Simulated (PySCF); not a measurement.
# SiH2 (SMILES [H][Si][H]) at CCSDT/SBKJC (core potential)

What is the energy change on altering one bond length of SiH2 at CCSDT/SBKJC (core potential)? 

Program for the calculation: PySCF 2.14.0.

9 further runs of the same task are left out: 9 set aside as unsound or not needed.

**Experimental background.**

Silylene is a bent molecule with a singlet ground state, in which silicon keeps a lone pair of largely s character and binds the two hydrogens mainly through its p orbitals, so that the H–Si–H angle lies close to a right angle. Reference works give this angle as 92.5° [1] and, for the effective r₀ structure, 92.1° [4]; the Si–H bond length is given as 0.1516 nm [1].

The compiled rotational constants of the ground vibrational level are A₀ = 8.096 cm⁻¹, B₀ = 7.021 cm⁻¹ and C₀ = 3.700 cm⁻¹ [4]. Zero-point motion lowers them slightly, by roughly 2% or less, from the constants of the static equilibrium geometry.

The lone pair also governs the lowest singlet excitation, Ã ¹B₁ ← X̃¹A₁, which promotes one of its electrons into the empty out-of-plane p orbital. Laser-induced fluorescence in silane or disilane plasmas uses excitation at 580 nm [5]. This wavelength pumps a single vibronic band, and is neither an absorption maximum nor a vertical excitation energy.

For the energy of forming the molecule from the elements, a reference work gives an enthalpy of 273 ± 2 kJ/mol for the singlet at 298 K [3]. Older compiled values are lower: kinetic work is quoted at 243, 248, 254 ± 5 and 256 ± 5 kJ/mol [1], and another compilation gives 245.2 ± 15 kJ/mol at 298 K [2]. Later work supports a value near 273 kJ/mol, which is therefore the one to set beside a calculation. The comparison requires the singlet state, since the triplet lies well above it. As compiled figures, these values suit a general check of structure and energetics better than a fine test of method.

Sources

[1] a printed reference work, on structures and heats of formation of silylenes
[2] a printed reference work, on heats of formation of free radicals
[3] a printed reference work, on enthalpies of formation of free radicals
[4] a printed reference work, on rotational constants and geometry of small molecules
[5] a printed reference work, on laser-induced fluorescence detection of plasma species

The runs below aren't set against these values.

**1. The structure to begin with**

SiH2 has 3 atoms, charge 0, and is taken as a singlet. As SMILES, `[H][Si][H]`. Geometry: relaxed at GFN2-xTB.

Bond lengths: Si1–H2 1.486 Å, Si1–H3 1.485 Å. Angles: H2–Si1–H3 97.1°.

**2. The energy at CCSDT/SBKJC (core potential)**

The input, calc.py:

```python
from pyscf import gto, cc

mol = gto.M(
    atom='''
Si     0.005220    -0.008160    -0.655700
H      1.110230    -0.020010     0.337410
H     -1.115450     0.028170     0.318290
''',
    ecp={'Si': 'sbkjc'},
    max_memory=1860,
    basis='sbkjc',
    verbose=3,
)

mf = mol.RHF()
mf.conv_tol = 1e-10
mf.kernel()
if not mf.converged:
    mf = mf.newton().run(mf.mo_coeff, mf.mo_occ)

mycc = cc.CCSDT(mf)
mycc.kernel()
etot = mycc.e_tot
print(f'total energy: {etot:.8f} hartree')
```

Started as:

```
$ OMP_NUM_THREADS=1 python calc.py
```

Output:

```text
converged SCF energy = -4.79532799448835
_make_eris_incore_RCCSDT

WARN: A large `blksize` is being used, which may cause large memory consumption
      for storing contraction intermediates. If memory is sufficient, consider using
      `pyscf.cc.rccsdt_highm.RCCSDT` instead.

WARN: A large `blksize_oovv` is being used, which may cause large memory consumption
      for storing contraction intermediates. If memory is sufficient, consider using
      `pyscf.cc.rccsdt_highm.RCCSDT` instead.

WARN: A large `blksize_oooo` is being used, which may cause large memory consumption
      for storing contraction intermediates. If memory is sufficient, consider using
      `pyscf.cc.rccsdt_highm.RCCSDT` instead.

RCCSDT converged
E(RCCSDT) = -4.85315645567174   E_corr = -0.0578284611833917
E_corr(same-spin) = -0.00181195260123436
E_corr(oppo-spin) = -0.0560165085821573
total energy: -4.85315646 hartree
```

It took 0.58 s on 1 thread of Arm Neoverse V2, shared host; peak memory 0.13 GiB.

**3. The distorted shape at the same level**

The input, geometry.xyz:

```xyz
3
H2Si
Si     0.565533    -0.026324    -1.142676
H      1.670543    -0.038174    -0.149566
H     -1.115450     0.028170     0.318290
```

The input, calc.py:

```python
from pyscf import gto, scf, cc

mol = gto.M(
    atom='geometry.xyz',
    max_memory=1860,
    verbose=4,
    ecp={'Si': 'sbkjc'},
    basis='sbkjc',
    charge=0,
)

mf = scf.RHF(mol)
mf.conv_tol = 1e-10
mf.kernel()
if not mf.converged:
    mf = mf.newton().run(mf.mo_coeff, mf.mo_occ)

mycc = cc.CCSDT(mf)
mycc.kernel()
energy = mycc.e_tot
print('E = %.10f Eh' % energy)
```

Started as:

```
$ OMP_NUM_THREADS=1 python calc.py
```

Output:

```text
PySCF version 2.14.0

[INPUT] num. atoms = 3
[INPUT] num. electrons = 6
[INPUT] charge = 0
[INPUT] spin (= nelec alpha-beta = 2S) = 0
[INPUT] symmetry False subgroup None
[INPUT] Mole.unit = angstrom
[INPUT] Symbol           X                Y                Z      unit          X                Y                Z       unit  Magmom
[INPUT]  1 Si     0.565533000000  -0.026324000000  -1.142676000000 AA    1.068702484404  -0.049745150503  -2.159344689114 Bohr   0.0
[INPUT]  2 H      1.670543000000  -0.038174000000  -0.149566000000 AA    3.156868749309  -0.072138405079  -0.282638777547 Bohr   0.0
[INPUT]  3 H     -1.115450000000   0.028170000000   0.318290000000 AA   -2.107895005646   0.053233584929   0.601480928188 Bohr   0.0

nuclear repulsion = 2.56207441541749
number of shells = 8
number of NR pGTOs = 22
number of NR cGTOs = 12
basis = sbkjc
ecp = {'Si': 'sbkjc'}

[... 35 lines left out ...]
converged SCF energy = -4.73920270689249
[... 15 lines left out ...]
WARN: A large `blksize` is being used, which may cause large memory consumption
[... 3 lines left out ...]
WARN: A large `blksize_oovv` is being used, which may cause large memory consumption
[... 3 lines left out ...]
WARN: A large `blksize_oooo` is being used, which may cause large memory consumption
[... 12 lines left out ...]
Init t2, MP2 energy = -4.787557684772  E_corr(MP2) -0.048354977880
[... 14 lines left out ...]
RCCSDT converged
[... 3 lines left out ...]
E = -4.8169017582 Eh
```

Wall time 0.54 s (1 thread of Arm Neoverse V2, shared host); peak memory 0.13 GiB.

**4. Results**

Level: CCSDT/SBKJC (core potential).

| quantity | value |
| --- | --- |
| first shape: total energy | -4.85316 Eh |
| first shape: dipole moment (Hartree–Fock density) | 1.48 D |
| first shape: HOMO energy (Hartree–Fock orbitals) | -8.79 eV |
| first shape: LUMO energy (Hartree–Fock orbitals) | -0.02 eV |
| first shape: HOMO–LUMO gap (Hartree–Fock orbitals) | 8.77 eV |
| first shape: correlation energy | -57.8 mEh |
| first shape: T1 diagnostic | 0.010 |
| distorted shape: total energy | -4.81690 Eh |
| distorted shape: dipole moment (Hartree–Fock density) | 1.68 D |
| distorted shape: HOMO energy (Hartree–Fock orbitals) | -8.84 eV |
| distorted shape: LUMO energy (Hartree–Fock orbitals) | -0.40 eV |
| distorted shape: HOMO–LUMO gap (Hartree–Fock orbitals) | 8.44 eV |
| distorted shape: correlation energy | -77.7 mEh |
| distorted shape: T1 diagnostic | 0.020 |
| energy change with the Si1–H3 bond stretched from 1.485 to 2.228 Å | 0.987 eV |

What this shows: With the Si1–H3 bond stretched from 1.485 to 2.228 Å the energy rises by 0.99 eV (95.2 kJ/mol). The first shape isn't relaxed at this level, so the change isn't measured from a minimum. Mulliken charges (first shape) of the mean-field density run from -0.19 on H2 to +0.37 on Si1; they depend strongly on the basis. The T1 diagnostic (distorted shape) of 0.020 is above the customary mark for such species, so a single reference may not serve.
